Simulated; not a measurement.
# Cr (bcc): electronic structure

What is the electronic structure of Cr (bcc) at the cell found before? Whether the element takes this structure at low temperature is a separate question.

Method: DFT r²SCAN, scalar-relativistic, plane waves, PAW.

**1. The system as given**

The structure is cubic, space group Im-3m (No. 229). Conventional cell: a = 2.960 Å, b = 2.960 Å, c = 2.960 Å, α = 90.00°, β = 90.00°, γ = 90.00°. Cr (site symmetry m-3m) is surrounded by 8 Cr at 2.56 Å.

Coordinates:

```xyz
2
Lattice="0.0000 2.9600 0.0000 2.9600 0.0000 0.0000 2.9600 2.9600 -2.9600" Properties=species:S:1:pos:R:3 pbc="T T T"
Cr    0.0000    0.0000    0.0000
Cr    1.4800    1.4800   -1.4800
```

Starting moments: Cr 2.75, -2.75 μB.

**2. Bands and density of states at the final cell**

Contents of input.yaml:

```yaml
crystal:
  lattice:
    - [0.0, 2.9599559568, 0.0]
    - [2.9599559568, 0.0, 0.0]
    - [2.9599559568, 2.9599559568, -2.9599559568]
  atoms:
    - { symbol: Cr, position: [0.0, 0.0, 0.0], spin: 2.75 }
    - { symbol: Cr, position: [0.0, 0.0, 0.5], spin: -2.75 }
basis:
  ecutwfc: 500
  ecutrho_ratio: 4
kpoints:
  mp_grid: { grid: [20, 20, 10] }
  band_path:
    path:
      - [[0.0, 0.0, 0.0], [1.0, 0.0, 1.0], [0.5, 0.5, 1.0], [0.0, 0.0, 0.0], [0.5, 0.5, 0.5], [1.0, 0.0, 1.0]]
      - [[0.5, 0.5, 0.5], [0.5, 0.5, 1.0]]
    npoints: 14
hamiltonian:
  xc: r2scan
scf:
  occupations: { method: gaussian, width: 0.05 }
  n_extra_bands: 16
output:
  forces: true
  stress: true
  eigenvalues: true
  populations: true
  dos: { projected: true, de: 0.02, nscf_kmesh: { grid: [30, 30, 15] } }
  bader: true
magnetization:
  spin_polarized: true
checkpoint:
  read: start.run
  write: ck
  compress: false
  write_wavefunctions: false
  write_every: 100000
```

It reads its starting density from start.run, saved by an earlier run on this cell.

Q: Predict the outcome of this session. Wanted: pressure; gap; states at the Fermi level; spin moments in spheres.

**Answer**, as computed:

| quantity | value |
| --- | --- |
| pressure | 0.00 GPa |
| gap | none (metal) |
| states at the Fermi level | about 0.37 (mean within 0.5 eV; 0.2 at the level itself) per eV per cell |
| spin moments in spheres | Cr 2.50, -2.50 μB |

Only this one magnetic order is considered here. Bands cross the Fermi level, so it is a metal at this level, though with only 0.2 states per eV per cell at the Fermi level. Against the measured lattice constant a of Cr, 2.884 Å (298 K; a printed reference work, textbook), the calculated 2.960 Å is off by +2.6 %. The calculation is for 0 K without zero-point motion.

**Sources of the measured values.**

A printed reference work, textbook reports, for a bulk crystal of Cr at 298 K: lattice constant a 2.884 Å.

Time and hardware: a run of the calculation behind this (2 atoms in its input, 2 SCF iterations) took 43 s (wall time) on 2 threads (processor not recorded). The program was a development build.
